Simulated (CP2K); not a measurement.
# GeCl2 (SMILES [Cl][Ge][Cl]): AM1

What is the vertical electron affinity of GeCl2 at AM1? 

The calculation is run with CP2K 2026.2.

**Experimental background.**

The values below come from reference works and concern the single bent molecule, in the gas except where a matrix is named.

Gas electron diffraction gives a Ge–Cl bond length of 2.183 Å and a Cl–Ge–Cl angle of 100.3° [2]. Both are thermal averages. Vibrational averaging makes the diffraction distance longer than the equilibrium distance r_e, by roughly 0.01 Å here, so it does not allow a direct test of r_e at the level of thousandths of an ångström.

For the ¹A₁ ground state in the gas, the symmetric stretch ν₁ is 391 cm⁻¹ and the bend ν₂ is 159 cm⁻¹ [3]. Raman spectra of the molecule isolated in solid N₂ at 5 K give ν₁ = 390 cm⁻¹ and ν₃ = 362 cm⁻¹ [4]. The ν₃ value thus belongs to a molecule perturbed by its host and is a looser guide to the free one.

The origin T₀₀ of the transition from ¹A₁ to the triplet ³B₁ lies at 22315.0 cm⁻¹ [3]. It connects vibrational ground levels, so its counterpart is an adiabatic singlet–triplet separation with zero-point energies included, not a vertical excitation.

The enthalpy of formation of the gas from the elements at 298 K is −171 ± 5 kJ/mol [1], which allows a check on energies only to within that margin.

Sources

[1] a printed reference work, on enthalpies of formation of free radicals
[2] a printed reference work, on gas-phase molecular structures, bond lengths and angles
[3] a printed reference work, on spectroscopy of triatomic heavy carbene analogs
[4] a printed reference work, on Raman vibrational frequencies of matrix-isolated small molecules

The runs below aren't set against these values.

## (1) The system as given

The species is GeCl2 (3 atoms), meant as a singlet with charge 0. SMILES: `[Cl][Ge][Cl]`. The shape comes from GFN2-xTB, which is rough for such elements, and wasn't checked as a minimum.

Bond lengths: Ge1–Cl2 2.162 Å, Ge1–Cl3 2.162 Å. Angles: Cl2–Ge1–Cl3 99.5°.

## (2) Energy and gradient at AM1

Contents of qs.inp:

```
&FORCE_EVAL
  METHOD QUICKSTEP
  &DFT
    &QS
      METHOD AM1
      EPS_DEFAULT 1.0E-10
      &SE
        &COULOMB
          CUTOFF [angstrom] 50
          RC_RANGE [angstrom] 0
        &END COULOMB
        &EXCHANGE
          CUTOFF [angstrom] 50
          RC_RANGE [angstrom] 0
        &END EXCHANGE
      &END SE
    &END QS
    &POISSON
      PERIODIC NONE
      POISSON_SOLVER ANALYTIC
    &END POISSON
    &SCF
      SCF_GUESS ATOMIC
      EPS_SCF 1.0E-06
      MAX_SCF 50
      &OT
        MINIMIZER DIIS
        PRECONDITIONER FULL_SINGLE_INVERSE
      &END OT
      &OUTER_SCF
        EPS_SCF 1.0E-06
        MAX_SCF 5
      &END OUTER_SCF
    &END SCF
    &PRINT
      &MOMENTS
        PERIODIC F
        REFERENCE COM
        MAX_MOMENT 1
      &END MOMENTS
      &MO_CUBES
        NLUMO 5
        NHOMO -1
        WRITE_CUBE F
      &END MO_CUBES
      &HIRSHFELD OFF
      &END HIRSHFELD
    &END PRINT
  &END DFT
  &SUBSYS
    &CELL
      ABC 11.3 8 9.4
      PERIODIC NONE
    &END CELL
    &COORD
      Ge     5.657335     3.989335     3.997045
      Cl     7.300285     3.977625     5.402955
      Cl     3.999715     4.022375     5.384675
    &END COORD
  &END SUBSYS
  &PRINT
    &FORCES ON
    &END FORCES
  &END PRINT
&END FORCE_EVAL

&GLOBAL
  PROJECT qs
  RUN_TYPE ENERGY_FORCE
  PRINT_LEVEL MEDIUM
&END GLOBAL
```

Command:

```bash
$ OMP_NUM_THREADS=1 cp2k.psmp -i qs.inp -o qs.out
```

What it wrote:

```text
CP2K| version string:                                       CP2K version 2026.2
[...]
 GLOBAL| Method name                                                        CP2K
[...]
 GLOBAL| Run type                                                   ENERGY_FORCE
[...]
                             - Atoms:                                          3
[...]
                             - Spherical basis functions:                     12
[...]
 Number of electrons:                                                         18
[...]
     1 OT DIIS     0.80E-01    0.0     0.46241735       -29.3181271338 -2.93E+01
[...]
     7 OT DIIS     0.80E-01    0.0     0.00000092       -30.5487850901 -1.81E-10
  *** SCF run converged in     7 steps ***
  Core-core repulsion energy [eV]:                            536.85907467278525
  Core Hamiltonian energy [eV]:                             -1388.77673718746951
  Two-electron integral energy [eV]:                           41.28589015280843
  Electronic energy [eV]:                                   -1368.13379211106530
  Total energy [eV]:                                         -831.27471743828005
  Atomic reference energy [eV]:                               829.50068058652448
  Heat of formation [kcal/mol]:                               -40.91026491677192
[...]
 SE_DIPOLE| Moment [Debye]         -0.00889966       0.01457125       1.89184012
 SE_DIPOLE| Derivative [a.u.]       0.00000000       0.00000000       0.00000000
 *** WARNING in qs_scf_post_se.F:140 :: Printing of MO cube files not ***
 *** implemented for Semi-Empirical method.                           ***
 ENERGY| Total FORCE_EVAL ( QS ) energy [hartree]            -30.548785090126444
 FORCES| Atomic forces [hartree/bohr]
 FORCES|   Atom     x               y               z               |f|
 FORCES|      1 -8.98055099E-05  2.24214721E-04  2.93467162E-02   2.93477101E-02
 FORCES|      2 -1.53340027E-02  9.62034853E-05 -1.47857456E-02   2.13016236E-02
 FORCES|      3  1.54238082E-02 -3.20418206E-04 -1.45609706E-02   2.12136369E-02
 FORCES| Sum    -1.11022302E-16  3.46944695E-18  0.00000000E+00
 FORCES| Total atomic force                                       1.11076499E-16
[...]
```

Wall time 0.95 s (1 thread of Arm Neoverse N1, shared host); peak memory 0.14 GiB.

## (3) The doublet anion

Contents of job.inp:

```
&GLOBAL
   PROJECT_NAME job
   RUN_TYPE ENERGY_FORCE
   PRINT_LEVEL MEDIUM
&END

&FORCE_EVAL
   METHOD QS
   &DFT
      CHARGE -1
      MULTIPLICITY 2
      SPIN_POLARIZED T
      # Quickstep
      &QS
         METHOD AM1
         EPS_DEFAULT 1.0E-10
         &SE
            &COULOMB
               CUTOFF [angstrom] 50
               RC_RANGE [angstrom] 0
            &END
            &EXCHANGE
               CUTOFF [angstrom] 50
               RC_RANGE [angstrom] 0
            &END
         &END
      &END
      # cluster boundary conditions
      &POISSON
         PERIODIC NONE
         POISSON_SOLVER ANALYTIC
      &END
      # self-consistent field
      &SCF
         SCF_GUESS ATOMIC
         EPS_SCF 1.0E-06
         MAX_SCF 100
         ADDED_MOS 2
         &DIAGONALIZATION
            ALGORITHM STANDARD
         &END
         &MIXING
            METHOD DIRECT_P_MIXING
            ALPHA 0.4
         &END
      &END
      &PRINT
         &MOMENTS
            PERIODIC F
            REFERENCE COM
            MAX_MOMENT 1
         &END
         &MO ON
            ENERGIES T
            OCCUPATION_NUMBERS T
            NDIGITS 6
            &EACH
               QS_SCF 0
            &END
            ADD_LAST NUMERIC
         &END
         &HIRSHFELD OFF
         &END
      &END
   &END
   # structure
   &SUBSYS
      &CELL
         ABC 11.3 8 9.4
         PERIODIC NONE
      &END
      &COORD
         Ge     5.657335     3.989335     3.997045
         Cl     7.300285     3.977625     5.402955
         Cl     3.999715     4.022375     5.384675
      &END
   &END
   # extra output
   &PRINT
      &FORCES ON
      &END
   &END
&END
```

Command:

```bash
$ OMP_NUM_THREADS=1 cp2k.psmp -i job.inp > job.out 2>&1
```

What it wrote:

```text
CP2K| version string:                                       CP2K version 2026.2
[...]
 GLOBAL| Method name                                                        CP2K
[...]
 GLOBAL| Run type                                                   ENERGY_FORCE
[...]
                             - Atoms:                                          3
[...]
                             - Spherical basis functions:                     12
[...]
 Number of electrons:                                                         10
[...]
     1 P_Mix/Diag. 0.40E+00    0.0     0.50772150       -29.4680133335 -2.95E+01
[...]
    20 DIIS/Diag.  0.13E-06    0.0     0.00000074       -30.6445017667 -1.04E-12
  *** SCF run converged in    20 steps ***
  Core-core repulsion energy [eV]:                            536.85907467278525
  Core Hamiltonian energy [eV]:                             -1417.54211180975926
  Two-electron integral energy [eV]:                           93.60747293991905
  Electronic energy [eV]:                                   -1370.73837533979986
  Total energy [eV]:                                         -833.87930066701460
  Atomic reference energy [eV]:                               829.50068058652448
  Heat of formation [kcal/mol]:                              -100.97338580395717
[...]
 SE_DIPOLE| Moment [Debye]          0.00908569      -0.01171987      -1.53308078
 SE_DIPOLE| Derivative [a.u.]       0.00000000       0.00000000       0.00000000
 ENERGY| Total FORCE_EVAL ( QS ) energy [hartree]            -30.644501766716512
 FORCES| Atomic forces [hartree/bohr]
 FORCES|   Atom     x               y               z               |f|
 FORCES|      1  2.73171917E-05  6.42053176E-05  8.53733208E-03   8.53761721E-03
 FORCES|      2  1.77528488E-03 -5.65885622E-05 -4.28928872E-03   4.64250324E-03
 FORCES|      3 -1.80260207E-03 -7.61675531E-06 -4.24804337E-03   4.61468360E-03
 FORCES| Sum    -1.11022302E-16 -1.73472348E-18 -1.11022302E-16
 FORCES| Total atomic force                                       1.57018829E-16
[...]
```

It took 0.42 s on 1 thread of Arm Neoverse N1, shared host; peak memory 0.14 GiB.

## (4) Outcome

Level: AM1.

```
                                                quantity            value
                             singlet GeCl2: total energy     -30.54879 Eh
                            singlet GeCl2: dipole moment           1.89 D
singlet GeCl2: heat of formation at this unrelaxed shape   -40.9 kcal/mol
                 singlet GeCl2: largest force on an atom       1.509 eV/Å
                             doublet anion: total energy     -30.64450 Eh
       doublet anion: HOMO energy (highest over α and β)         -2.78 eV
        doublet anion: LUMO energy (lowest over α and β)          3.72 eV
                        doublet anion: heat of formation  -101.0 kcal/mol
                 doublet anion: largest force on an atom       0.439 eV/Å
       vertical electron affinity (to the doublet anion)         2.605 eV
```

**Reading.** At fixed nuclei the extra electron is bound by 2.60 eV (60 kcal/mol). The largest force (singlet GeCl2) is 1.51 eV/Å: the shape isn't a stationary point for this species at this level. A minimal valence basis can't be trusted even for the sign of an electron affinity.
